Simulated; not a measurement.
**AsH3 (SMILES [H][As]([H])[H]) at 6 levels**

We compute a comparison of 6 runs (HF/STO-3G, BHLYP/STO-3G, BLYP/STO-3G, UPBE/STO-3G, r2SCAN0/STO-3G, BCCD(T)/STO-3G) of AsH3. 

Program for the calculation: unnamed code.

32 further runs of the same task are left out: 2 that didn't finish, 30 set aside as unsound or not needed.

**What is known from experiment.**

The values below, all compiled in reference works, refer to gaseous AsH₃ unless AsD₃ is named. The equilibrium As–H distance from microwave and infrared spectroscopy is 1.511 Å, with an equilibrium H–As–H angle of 92.1° [7]; this geometry is the direct counterpart of an optimised structure. Other compiled distances are 152 pm [6] and 1.5192 ± 0.002 Å, the latter being the lower end of a reported range [5]. Other values for the angle are 91.8° [8] and 91.6° [9]. A rotational constant of 3.723 cm⁻¹ is also listed [15], but it is an old value and lies below the usual B₀, near 3.75 cm⁻¹. The dipole moment is given as 0.22 D [13], which agrees with the usual value, and as 0.20 D [14], which is slightly low. The ⁷⁵As quadrupole coupling constant e²Qq is −160.1 ± 0.4 MHz in AsH₃ and −165.9 ± 0.4 MHz in AsD₃ [13]. Both are old values, and later work on AsH₃ gives a magnitude larger by roughly 2 to 3 MHz, well outside the quoted uncertainty.

The fundamentals of AsH₃ are listed as ν₁ = 2116, ν₂ = 905, ν₃ = 2123 and ν₄ = 1003 cm⁻¹ [13]. A second set, from infrared and Raman spectra of the gas, has ν₁ = 2122, ν₂ = 906 and ν₄ = 1005 cm⁻¹ [12]. For ν₁ the lower value is the closer to modern work, while both values of ν₄ are a few cm⁻¹ too high. For AsD₃ the fundamentals are ν₁ = 1523, ν₂ = 660, ν₃ = 1529 and ν₄ = 714 cm⁻¹ [13]. Anharmonicity matters most for the stretches: harmonic frequencies should lie above the observed ones by roughly 90 cm⁻¹ in AsH₃ and by about half as much in AsD₃. Ultraviolet photoelectron spectroscopy gives two sets of energies for ionisation from the 2a₁ orbital, which leaves the ion in its ²A₁ state. The adiabatic values are 9.89 ± 0.01 and 10.06 ± 0.03 eV, and the vertical ones 10.51 ± 0.01 and 10.58 ± 0.02 eV [11]. The adiabatic pair thus differs by 0.17 eV, far more than the stated uncertainties. For the ²E ion state the adiabatic and vertical energies are 11.9 ± 0.1 and 12.9 ± 0.1 eV [11]. The ultraviolet absorption of the neutral molecule has a maximum at 183 nm [10]. The enthalpy of formation from the elements at 298 K is 15.88 kcal/mol [1], also given as 15.9 kcal/mol [2]; at 0 K it is 17.70 kcal/mol [3]. The standard molar entropy at 298.15 K is 222.78 J/(mol K) [4]. The dissociation energy of the H₂As–H bond is listed as 319.2 kJ/mol [10], which is best read as a bond enthalpy near room temperature. A static well depth would be higher by roughly 20 kJ/mol, mainly because zero-point energy is lost when the bond breaks.

Sources

[1] a printed reference work, on standard thermochemical properties of inorganic compounds
[2] a printed reference work, on standard thermodynamic properties of elements and inorganic compounds
[3] a printed reference work, on standard thermochemical data for arsenic and barium compounds
[4] a printed reference work, on thermodynamic functions of common elements and compounds
[5] a printed reference work, on bonding and structure of organoarsenic and organoantimony compounds
[6] a printed reference work, on bonding and hybridisation in main-group hydrides
[7] a printed reference work, on gas-phase structures of small inorganic molecules
[8] a printed reference work, on bond lengths and angles of gas-phase molecules
[9] a printed reference work, on XH stretching frequencies of simple hydrides
[10] a printed reference work, on structure and properties of AH3 type molecules
[11] a printed reference work, on ultraviolet photoelectron ionization energies of small molecules
[12] a printed reference work, on spectroscopy and analysis of organoarsenic and related compounds
[13] a printed reference work, on properties of arsenic, antimony and bismuth trihydrides
[14] a printed reference work, on dipole moments and liquid properties of inorganic substances
[15] a printed reference work, on rotational constants and geometries of four-atomic molecules

This is context; the session makes no direct comparison.

**1. The system as given**

The species is AsH3 (4 atoms), meant as a singlet with charge 0. SMILES: `[H][As]([H])[H]`. The H2–As1 distance was set to 2.244 Å, away from the relaxed value. At this shape a bond of the SMILES string is far longer than usual.

Bond lengths: As1–H3 1.496 Å, As1–H4 1.496 Å. Angles: H3–As1–H4 89.1°.

**2. The energy at HF/STO-3G (run 1)**

run.yaml

```yaml
crystal:
  periodic: [false, false, false]
  atoms:
    - {symbol: As, position_ang: [-0.614833, 0.023161, 1.087943]}
    - {symbol: H, position_ang: [1.216520, -0.029700, -0.207950]}
    - {symbol: H, position_ang: [-1.193243, 1.078701, 0.199633]}
    - {symbol: H, position_ang: [-1.239833, -1.019309, 0.216293]}
basis:
  gaussian:
    orbitals: STO-3G
hamiltonian:
  xc: hf
accuracy: high
```

On the command line:

```bash
$ dft run run.yaml --threads 1 --pin off --max-ram 2610MiB --events-out events.jsonl --progress --plain --runs-dir runs
```

Standard output:

```text
Warning: RAYON_NUM_THREADS=1 ignored (pool sized by the plan → 1); use --threads N
Functional definition: HF
  name "HF"
  exchange = exact_x
  correlation = 0
258 factors; integrals over basis functions are off by at most 1.3e-8 eV
mean field evaluation 1: about -60160.7069 eV, gradient 4.8e0 eV
mean field evaluation 2: about -60160.7091 eV, gradient 4.7e0 eV
mean field evaluation 4: about -60160.8729 eV, gradient 3.4e-1 eV
mean field evaluation 8: about -60160.8739 eV, gradient 1.4e-7 eV
mean field -60160.87393475 eV, -2210.8713385970 hartree, gradient 2.0e-8 eV, S^2 0.000000; 0 other end points of the search recorded, 0 dependent functions left out
reference -60160.87393475 eV, -2210.8713385970 hartree; 18, 18 occupied and 3, 3 virtual orbitals, 258 factors
Total energy: -60160.87393475 eV, -2210.8713385970 hartree
```

Run time: 0.1 s. Hardware: 1 thread of Arm Neoverse V1, shared host.

**3. The energy at BHLYP/STO-3G (run 2)**

in.yaml

```yaml
crystal:
  periodic: [false, false, false]
  atoms:
    - symbol: As
      position_ang: [-0.614833, 0.023161, 1.087943]
    - symbol: H
      position_ang: [1.216520, -0.029700, -0.207950]
    - symbol: H
      position_ang: [-1.193243, 1.078701, 0.199633]
    - symbol: H
      position_ang: [-1.239833, -1.019309, 0.216293]
basis:
  gaussian:
    orbitals: STO-3G
hamiltonian:
  xc: {name: BHLYP}
accuracy: high
```

On the command line:

```bash
$ dft run in.yaml --threads 1 --pin off --max-ram 2610MiB --events-out events.jsonl --progress --plain --runs-dir runs
```

Standard output:

```text
Warning: RAYON_NUM_THREADS=1 ignored (pool sized by the plan → 1); use --threads N
Functional definition: BHLYP
  name "BHLYP"
  parameter a = 0.5
  exchange = (1 - a)*b88_x + a*exact_x
  correlation = lyp_c
258 factors; integrals over basis functions are off by at most 1.3e-8 eV
mean field evaluation 1: about -60200.5627 eV, gradient 6.0e0 eV
mean field evaluation 2: about -60200.5626 eV, gradient 6.2e0 eV
mean field evaluation 4: about -60200.8175 eV, gradient 2.8e-1 eV
mean field evaluation 8: about -60200.7932 eV, gradient 7.8e-4 eV
mean field -60200.79322862 eV, -2212.3383455886 hartree, gradient 5.6e-8 eV, S^2 0.000000; 0 other end points of the search recorded, 0 dependent functions left out
reference -60200.79324519 eV, -2212.3383461976 hartree; 18, 18 occupied and 3, 3 virtual orbitals, 258 factors
Total energy: -60200.79324519 eV, -2212.3383461976 hartree
```

Wall time 0.8 s (1 thread of Arm Neoverse V1, shared host).

Run 3 isn't shown in full; the table further down has it.

**4. A single-point energy at UPBE/STO-3G (run 4)**

job.yaml

```yaml
crystal:
  periodic: [false, false, false]
  atoms:
    - symbol: As
      position_ang: [-0.614833, 0.023161, 1.087943]
    - symbol: H
      position_ang: [1.216520, -0.029700, -0.207950]
    - symbol: H
      position_ang: [-1.193243, 1.078701, 0.199633]
    - symbol: H
      position_ang: [-1.239833, -1.019309, 0.216293]
basis:
  gaussian: {orbitals: STO-3G}
magnetization: {spin_polarized: true, initial_magnetization: 0}
hamiltonian: {xc: {name: PBE}}
accuracy: high
```

On the command line:

```bash
$ dft run job.yaml --threads 1 --pin off --max-ram 2610MiB --events-out events.jsonl --progress --plain --runs-dir runs
```

Standard output:

```text
Warning: RAYON_NUM_THREADS=1 ignored (pool sized by the plan → 1); use --threads N
Functional definition: PBE
  name "PBE"
  parameter kappa = 0.804
  parameter beta = 0.06672455060314922
  exchange = pbe_x(kappa = kappa, mu = beta*pi^2/3)
  correlation = pbe_c(beta = beta)
258 factors; integrals over basis functions are off by at most 1.3e-8 eV
mean field evaluation 1: about -60187.1139 eV, gradient 8.5e0 eV
mean field evaluation 2: about -60183.3123 eV, gradient 1.7e1 eV
mean field evaluation 4: about -60187.8535 eV, gradient 9.1e-1 eV
mean field evaluation 8: about -60187.8146 eV, gradient 1.7e-1 eV
mean field evaluation 16: about -60187.8149 eV, gradient 1.3e-8 eV
mean field -60187.81492308 eV, -2211.8614016571 hartree, gradient 7.8e-9 eV, S^2 0.000000; 1 other end points of the search recorded, 0 dependent functions left out
reference -60187.81492473 eV, -2211.8614017177 hartree; 18, 18 occupied and 3, 3 virtual orbitals, 258 factors
Total energy: -60187.81492473 eV, -2211.8614017177 hartree
```

Run time: 1.4 s. Hardware: 1 thread of Arm Neoverse V1, shared host; peak memory 0.11 GiB.

Run 5 isn't shown in full; the table further down has it.

**5. The energy at BCCD(T)/STO-3G (run 6)**

molecule.yaml

```yaml
crystal:
  periodic: [false, false, false]
  atoms:
    - symbol: As
      position_ang: [-0.614833, 0.023161, 1.087943]
    - symbol: H
      position_ang: [1.216520, -0.029700, -0.207950]
    - symbol: H
      position_ang: [-1.193243, 1.078701, 0.199633]
    - symbol: H
      position_ang: [-1.239833, -1.019309, 0.216293]
basis:
  gaussian: {orbitals: STO-3G}
correlation: {method: bccd_t, frozen_orbitals: {As: 9, H: 0}}
magnetization: {spin_polarized: false, initial_magnetization: 0}
scf: {omitted_lower_state_checks: [cluster_reference, increment]}
accuracy: high
```

On the command line:

```bash
$ dft run molecule.yaml --threads 1 --pin off --max-ram 2610MiB --events-out events.jsonl --progress --plain --runs-dir runs
```

Standard output, shortened:

```text
Warning: RAYON_NUM_THREADS=1 ignored (pool sized by the plan → 1); use --threads N
[... 2 set-up lines as earlier in the session ...]
[...]
258 factors; integrals over basis functions are off by at most 1.3e-8 eV
[...]
mean field -60160.87393475 eV, -2210.8713385970 hartree, gradient 2.0e-8 eV, S^2 0.000000; 0 other end points of the search recorded, 0 dependent functions left out; unrestricted orbitals would lower it
9 core orbitals not correlated: weight in the atoms' cores, before any rotation towards them, 1.000 or more for the frozen orbitals, at most 0.000 for the correlated occupied ones
reference -60160.87393475 eV, -2210.8713385970 hartree; 9, 9 occupied and 3, 3 virtual orbitals, 258 factors
second order -1.71129915 eV of doubles, -0.00000000 eV of singles
cycle   1  -2.37933790 eV  change   -6.7e-1 eV  update   1.0e-1
[...]
cycle  19  -2.88633413 eV  change   -1.9e-9 eV  update  7.8e-10
perturbative correction -0.00487735 eV, -0.0001792395 hartree
Total energy: -60163.76514623 eV, -2210.9775886592 hartree
Checks for a lower state left out: cluster_reference, increment
```

Wall time 0.18 s (1 thread of Arm Neoverse V1, shared host).

**6. The series**

```csv
run,level,frozen core orbitals,energy (Eh),wall time
1,HF/STO-3G,–,-2210.871339,0.1 s
2,BHLYP/STO-3G,–,-2212.338346,0.8 s
3,BLYP/STO-3G,–,-2212.160576,0.8 s
4,UPBE/STO-3G,–,-2211.861402,1.4 s
5,r2SCAN0/STO-3G,–,-2212.390334,2.1 s
6,BCCD(T)/STO-3G,9,-2210.977589,0.18 s
```

**7. Outcome**

```
                                          quantity           value
                               run 6: total energy  -2210.97759 Eh
run 6: correlation energy (9 core orbitals frozen)      -106.3 mEh
                             run 6: (T) correction       -0.18 mEh
```

Totals of different functionals can't be ranked against each other. In run 6 the log says that unrestricted orbitals would lower the reference, so the values rest on an unstable closed-shell determinant (other closed-shell runs at this shape may share the fault). In runs 1, 2, 3, 4, 5, 6 the basis is minimal, so the values are rough. All runs together took 5.3 s, the longest 2.1 s.
